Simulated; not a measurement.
# NaLi (lithium sodium) at B3LYP/6-31G(d) (spherical functions)

Aim: the energy change on altering one bond length of NaLi (lithium sodium) at B3LYP/6-31G* (spherical functions), from 2 runs. 

The calculation is run with an electronic-structure code.

28 further runs of the same task are left out: 28 set aside as unsound or not needed.

**Experimental background.**

LiNa, the free gas-phase molecule: measured properties

Q: How long is the bond?
A: A compiled Li–Na distance is 2.885 Å [7]. Another reference work gives rₑ = 2.81 Å for the X ¹Σ⁺ ground state [6], an old value that is too short beside the usual 2.89 Å. Its rotational constant, Bₑ = 0.396 cm⁻¹ [6], corresponds to the same short bond and is likewise doubtful; the usual value is near 0.376 cm⁻¹.

Q: What is the vibrational frequency?
A: The compiled spectroscopic ωₑ of the ground state is 257.0 cm⁻¹ [6]. This is already a harmonic constant, so it can be set beside a calculated harmonic frequency without an anharmonic correction.

Q: How strongly is the molecule bound?
A: Compiled energies for dissociation are 0.91 eV [2][3] and 86.6 ± 6.3 kJ/mol [4], which agree within the stated uncertainty. The 0.91 eV figure is an older one, slightly above the modern zero-kelvin value. Zero-point energy puts a zero-kelvin dissociation energy about 0.016 eV below the calculated well depth; at room temperature, to which the value in [2] refers, thermal terms of about 0.03 eV act the other way.

Q: What energy is needed to ionise it?
A: The compiled first ionisation energy is 5.05 ± 0.04 eV [1].

Q: What are its electric properties?
A: The compiled dipole moment is 0.463 D [5]. The average ground-state polarizability is 40 × 10⁻²⁴ cm³ [8], an old value better suited to a general check than to a fine test.

Sources

[1] a printed reference work, on gas-phase ionization energies and ion heats of formation
[2] a printed reference work, on covalent bonding in s-state diatomic molecules
[3] a printed reference work, on covalent bonding in simple diatomic molecules
[4] a printed reference work, on dissociation energies of small intermetallic molecules
[5] a printed reference work, on electric dipole moments of small molecules
[6] a printed reference work, on spectroscopic constants of diatomic molecules
[7] a printed reference work, on bond lengths in diatomic and molecular halides and metals
[8] a printed reference work, on average electric dipole polarizabilities of molecules

The runs below aren't set against these values.

## 1. The molecule

The species is NaLi (2 atoms), meant as a singlet with charge 0. SMILES: `[Li][Na]`. Geometry: the measured bond length.

Bond lengths: Li1–Na2 2.810 Å.

## 2. A single-point energy at B3LYP/6-31G(d) (spherical functions)

Input file molecule.yaml:

```yaml
basis:
  gaussian: {orbitals: 6-31G_st_-spherical.json}
crystal:
  periodic: [false, false, false]
  atoms:
    - {symbol: Li, position_ang: [0.000000, 0.000000, 0.000000]}
    - {symbol: Na, position_ang: [0.000000, 0.000000, 2.810000]}
hamiltonian: {xc: {name: B3LYP}}
output: {orbitals: {seedname: orbitals}}
accuracy: high
```

The basis set 6-31G* is read from a file made from the Basis Set Exchange's data (not shown).

Run with:

```bash
dft run molecule.yaml --threads 1 --pin off --max-ram 3480MiB --events-out events.jsonl --progress --plain --runs-dir runs
```

Log:

```text
Warning: RAYON_NUM_THREADS=1 ignored (pool sized by the plan → 1); use --threads N
Functional definition: B3LYP
  name "B3LYP"
  parameter a0 = 0.2
  parameter ax = 0.72
  parameter ac = 0.81
  exchange = (1 - a0 - ax)*slater_x + ax*b88_x + a0*exact_x
  correlation = (1 - ac)*vwn_rpa_c + ac*lyp_c
564 factors; integrals over basis functions are off by at most 3.4e-9 eV
mean field evaluation 1: about -4620.4316 eV, gradient 2.5e0 eV
mean field evaluation 2: about -4620.4885 eV, gradient 9.2e-1 eV
mean field evaluation 4: about -4620.4980 eV, gradient 1.5e-1 eV
mean field evaluation 8: about -4620.4985 eV, gradient 1.6e-3 eV
mean field evaluation 16: about -4620.4985 eV, gradient 1.9e-8 eV
mean field -4620.49846242 eV, -169.8001866074 hartree, gradient 8.7e-9 eV, S^2 0.000000; 0 other end points of the search recorded, 0 dependent functions left out
reference -4620.49848694 eV, -169.8001875087 hartree; 7, 7 occupied and 25, 25 virtual orbitals, 564 factors
Total energy: -4620.49848694 eV, -169.8001875087 hartree
```

Run time: 1.9 s. Hardware: 1 thread of Arm Neoverse V1, shared host; peak memory 0.11 GiB.

## 3. The distorted shape

Input file run.yaml:

```yaml
crystal:
  periodic: [false, false, false]
  atoms:
    - {symbol: Li, position_ang: [0.000000, 0.000000, -3.372000]}
    - {symbol: Na, position_ang: [0.000000, 0.000000, 2.810000]}
basis:
  gaussian:
    orbitals: 6-31G_st_-spherical.json
accuracy: high
output: {orbitals: {seedname: orbitals}}
hamiltonian:
  xc: {name: B3LYP}
```

The basis set 6-31G* is read from a file made from the Basis Set Exchange's data (not shown).

Run with:

```bash
dft run run.yaml --threads 1 --pin off --max-ram 3480MiB --events-out events.jsonl --progress --plain --runs-dir runs
```

Log, cut to the lines that bear on the results:

```text
Warning: RAYON_NUM_THREADS=1 ignored (pool sized by the plan → 1); use --threads N
[... 7 set-up lines as earlier in the session ...]
535 factors; integrals over basis functions are off by at most 3.7e-9 eV
mean field evaluation 1: about -4619.2927 eV, gradient 1.6e0 eV
mean field evaluation 2: about -4617.8633 eV, gradient 6.7e0 eV
mean field evaluation 4: about -4619.2741 eV, gradient 1.9e0 eV
mean field evaluation 8: about -4619.3495 eV, gradient 8.1e-4 eV
mean field evaluation 16: about -4618.8223 eV, gradient 1.3e0 eV
mean field -4619.34953123 eV, -169.7579641652 hartree, gradient 3.4e-9 eV, S^2 0.000000; 2 other end points of the search recorded, 0 dependent functions left out
reference -4619.34955996 eV, -169.7579652209 hartree; 7, 7 occupied and 25, 25 virtual orbitals, 535 factors
Total energy: -4619.34955996 eV, -169.7579652209 hartree
```

Run time: 4.2 s. Hardware: 1 thread of Arm Neoverse V1, shared host; peak memory 0.11 GiB.

## 4. Outcome

Level: B3LYP/6-31G* (spherical functions).

| quantity | value |
| --- | --- |
| first shape: total energy | -169.80019 Eh |
| first shape: HOMO energy | -3.62 eV |
| first shape: LUMO energy | -1.43 eV |
| first shape: HOMO–LUMO gap | 2.19 eV |
| distorted shape: total energy | -169.75797 Eh |
| distorted shape: HOMO energy | -3.14 eV |
| distorted shape: LUMO energy | -2.45 eV |
| distorted shape: HOMO–LUMO gap | 0.68 eV |
| energy change with the Li1–Na2 bond stretched from 2.810 to 6.182 Å | 1.149 eV |

In words: One bond (distorted shape) is far stretched, which a spin-restricted single reference describes badly; a broken-symmetry solution may lie lower. With the Li1–Na2 bond stretched from 2.810 to 6.182 Å the energy rises by 1.15 eV (111 kJ/mol). The first shape isn't relaxed at this level, so the change isn't measured from a minimum. A restricted reference can't describe the breaking bond well at this length.
